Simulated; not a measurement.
# One shape, several levels: SiH3Br (SMILES [SiH3]Br)

Aim: a comparison of 6 runs (BLYP/STO-3G, CAM-B3LYP/STO-3G, HSE06/STO-3G, PBE/STO-3G, BCCD(T)/STO-3G, FCI/STO-3G) of SiH3Br. 

Program for the calculation: unnamed code.

56 further runs of the same task are left out: 6 that didn't finish, 50 set aside as unsound or not needed.

**What is known from experiment.**

All values here refer to gaseous SiH₃Br and are taken from reference compilations.

Microwave spectroscopy gives the Si–Br bond length. One compilation lists 2.210 Å [4]; another lists 2.209 Å [3], an old value that is labelled as an equilibrium length but is probably an effective one. An effective length includes zero-point motion and would normally exceed the minimum-energy distance by a few thousandths of an ångström, more than the difference between the two entries.

Four of the molecule's six fundamentals, all from vibrational spectroscopy, are given here. The two Si–H stretches nearly coincide, with the symmetric ν₁ (a₁) at 2200 cm⁻¹ and the degenerate ν₄ (e) at 2196 cm⁻¹ [2]. The symmetric SiH₃ deformation ν₂ (a₁) lies at 930 cm⁻¹, and the Si–Br stretch ν₃ (a₁) at 430 cm⁻¹ [2]. These are observed transitions, not harmonic frequencies. Anharmonicity matters most for the Si–H stretches, whose harmonic wavenumbers lie higher by roughly 80 cm⁻¹, far more than the separation of ν₁ and ν₄.

Gas-phase measurement of the electric dipole moment gives a total of 1.33 ± 0.03 D [1].

Photoelectron spectroscopy of the gas gives a Si 2p binding energy of 108.0 eV [5], quoted as one energy for the 2p level as a whole.

Sources

[1] a printed reference work, on gas-phase electric dipole moments of inorganic molecules
[2] a printed reference work, on vibrational frequencies of small polyatomic molecules
[3] a printed reference work, on microwave rotational spectra and molecular bond lengths
[4] a printed reference work, on gas-phase molecular structures of inorganic molecules
[5] a printed reference work, on core-level binding energies from photoelectron spectroscopy

The runs below aren't set against these values.

## (1) The system as given

SiH3Br: 5 atoms, total charge 0, spin state singlet. SMILES: `[SiH3]Br`. The H3–Si1 distance was set to 2.961 Å, away from the relaxed value. At this shape a bond of the SMILES string is far longer than usual.

Bond lengths: Si1–Br2 2.219 Å, Si1–H4 1.481 Å, Si1–H5 1.481 Å. Angles: Br2–Si1–H4 108.4°, Br2–Si1–H5 108.4°, H4–Si1–H5 110.5°.

## (2) A single-point energy at BLYP/STO-3G (run 1)

Input file input.yaml:

```yaml
crystal:
  periodic: [false, false, false]
  atoms:
    - {symbol: Si, position_ang: [0.769681, 0.217365, -1.194254]}
    - {symbol: Br, position_ang: [2.770121, -0.543865, -0.607784]}
    - {symbol: H, position_ang: [-1.064550, -0.105170, 1.107850]}
    - {symbol: H, position_ang: [0.291551, -0.570085, -2.353304]}
    - {symbol: H, position_ang: [0.901591, 1.646825, -1.556644]}
basis:
  gaussian:
    orbitals: STO-3G
hamiltonian:
  xc: {name: BLYP}
accuracy: high
```

On the command line:

```console
dft run input.yaml --threads 1 --pin off --max-ram 3480MiB --events-out events.jsonl --progress --plain --runs-dir runs
```

Log:

```text
Warning: RAYON_NUM_THREADS=1 ignored (pool sized by the plan → 1); use --threads N
Functional definition: BLYP
  name "BLYP"
  parameter beta = 0.0042
  parameter a = 0.04918
  parameter b = 0.132
  parameter c = 0.2533
  parameter d = 0.349
  exchange = b88_x(beta = beta)
  correlation = lyp_c(a = a, b = b, c = c, d = d)
439 factors; integrals over basis functions are off by at most 9.1e-9 eV
mean field evaluation 1: about -77097.6852 eV, gradient 3.1e1 eV
mean field evaluation 2: about -77087.4422 eV, gradient 4.2e1 eV
mean field evaluation 4: about -77101.9742 eV, gradient 1.8e1 eV
mean field evaluation 8: about -77103.7867 eV, gradient 1.7e1 eV
mean field evaluation 16: about -77106.2843 eV, gradient 2.1e-8 eV
mean field -77106.28430698 eV, -2833.6036837647 hartree, gradient 2.2e-8 eV, S^2 0.000000; 0 other end points of the search recorded, 0 dependent functions left out
reference -77106.28434691 eV, -2833.6036852323 hartree; 26, 26 occupied and 4, 4 virtual orbitals, 439 factors
Total energy: -77106.28434691 eV, -2833.6036852323 hartree
```

Run time: 1.6 s. Hardware: 1 thread of Arm Neoverse V1, shared host; peak memory 0.1 GiB.

## (3) A single-point energy at CAM-B3LYP/STO-3G (run 2)

Input file input.yaml:

```yaml
crystal:
  periodic: [false, false, false]
  atoms:
    - symbol: Si
      position_ang: [0.769681, 0.217365, -1.194254]
    - symbol: Br
      position_ang: [2.770121, -0.543865, -0.607784]
    - symbol: H
      position_ang: [-1.064550, -0.105170, 1.107850]
    - symbol: H
      position_ang: [0.291551, -0.570085, -2.353304]
    - symbol: H
      position_ang: [0.901591, 1.646825, -1.556644]
basis:
  gaussian:
    orbitals: STO-3G
hamiltonian:
  xc: {name: CAM-B3LYP}
accuracy: high
```

On the command line:

```console
dft run input.yaml --threads 1 --pin off --max-ram 3480MiB --events-out events.jsonl --progress --plain --runs-dir runs
```

Log:

```text
Warning: RAYON_NUM_THREADS=1 ignored (pool sized by the plan → 1); use --threads N
Functional definition: CAM-B3LYP
  name "CAM-B3LYP"
  parameter alpha = 0.19
  parameter beta = 0.46
  parameter omega = 0.33/bohr
  parameter ac = 0.81
  exchange = (1 - alpha - beta)*b88_x + beta*b88_x_sr(omega) + alpha*exact_x + beta*exact_x_lr(omega)
  correlation = (1 - ac)*vwn5_c + ac*lyp_c
439 factors; integrals over basis functions are off by at most 9.1e-9 eV
159 factors; integrals over basis functions are off by at most 1.5e-9 eV
mean field evaluation 1: about -77103.9626 eV, gradient 2.7e1 eV
mean field evaluation 2: about -77099.6755 eV, gradient 2.9e1 eV
mean field evaluation 4: about -77111.0198 eV, gradient 2.3e0 eV
mean field evaluation 8: about -77111.0161 eV, gradient 1.0e-1 eV
mean field evaluation 16: about -77111.0162 eV, gradient 3.1e-6 eV
mean field -77111.01618360 eV, -2833.7775770233 hartree, gradient 4.6e-8 eV, S^2 0.000000; 0 other end points of the search recorded, 0 dependent functions left out
reference -77111.01619783 eV, -2833.7775775464 hartree; 26, 26 occupied and 4, 4 virtual orbitals, 439 factors
Total energy: -77111.01619783 eV, -2833.7775775464 hartree
```

Wall time 1.8 s (1 thread of Arm Neoverse V1, shared host); peak memory 0.11 GiB.

Runs 3 to 5 aren't shown in full; the table further down has their settings and results.

## (4) A single-point energy at FCI/STO-3G (run 6)

Input file run.yaml:

```yaml
crystal:
  periodic: [false, false, false]
  atoms:
    - {symbol: Si, position_ang: [0.769681, 0.217365, -1.194254]}
    - {symbol: Br, position_ang: [2.770121, -0.543865, -0.607784]}
    - {symbol: H, position_ang: [-1.064550, -0.105170, 1.107850]}
    - {symbol: H, position_ang: [0.291551, -0.570085, -2.353304]}
    - {symbol: H, position_ang: [0.901591, 1.646825, -1.556644]}
basis:
  gaussian: {orbitals: STO-3G}
total_charge: 0
correlation: {method: fci, frozen_orbitals: {Br: 9, H: 0, Si: 5}}
accuracy: high
```

On the command line:

```console
dft run run.yaml --threads 1 --pin off --max-ram 3480MiB --events-out events.jsonl --progress --plain --runs-dir runs
```

Log, shortened:

```text
Warning: RAYON_NUM_THREADS=1 ignored (pool sized by the plan → 1); use --threads N
Functional definition: HF
  name "HF"
[...]
439 factors; integrals over basis functions are off by at most 9.1e-9 eV
[...]
mean field -77056.03974770 eV, -2831.7572302684 hartree, gradient 2.9e-8 eV, S^2 0.000000; 0 other end points of the search recorded, 0 dependent functions left out; unrestricted orbitals would lower it
[...]
unrestricted determinant -77059.70261982 eV, -2831.8918383360 hartree, S^2 0.9656
14 core orbitals not correlated: weight in the atoms' cores, before any rotation towards them, 1.000 or more for the frozen orbitals, at most 0.000 for the correlated occupied ones
reference -77056.03974770 eV, -2831.7572302684 hartree; 12, 12 occupied and 4, 4 virtual orbitals, 439 factors
state -77061.31415338 eV, -2831.9510611020 hartree
Total energy: -77061.31415338 eV, -2831.9510611020 hartree
```

Wall time 5.1 s (1 thread of Arm Neoverse V1, shared host); peak memory 0.21 GiB.

## (5) Overview of the runs

```tsv
run	level	frozen core orbitals	energy (Eh)	wall time
1	BLYP/STO-3G	–	-2833.603685	1.6 s
2	CAM-B3LYP/STO-3G	–	-2833.777578	1.8 s
3	HSE06/STO-3G	–	-2833.397786	1.9 s
4	PBE/STO-3G	–	-2833.157179	1.6 s
5	BCCD(T)/STO-3G	14	-2831.950600	0.48 s
6	FCI/STO-3G	14	-2831.951061	5.1 s
```

## (6) Summary of results

```
                                           quantity           value
                                run 6: total energy  -2831.95106 Eh
run 6: correlation energy (14 core orbitals frozen)      -193.8 mEh
```

What this shows: Against full CI in this basis: BCCD(T) +0.5 mEh. Totals of different functionals can't be ranked against each other. In run 5 the log says that unrestricted orbitals would lower the reference, so the values rest on an unstable closed-shell determinant (other closed-shell runs at this shape may share the fault). In runs 1, 2, 3, 4, 5, 6 the basis is minimal, so the values are rough. In runs 1, 2, 3, 4 a closed-shell determinant meets a far-stretched bond, which it describes badly. All runs together took 12 s, the longest 5.1 s.
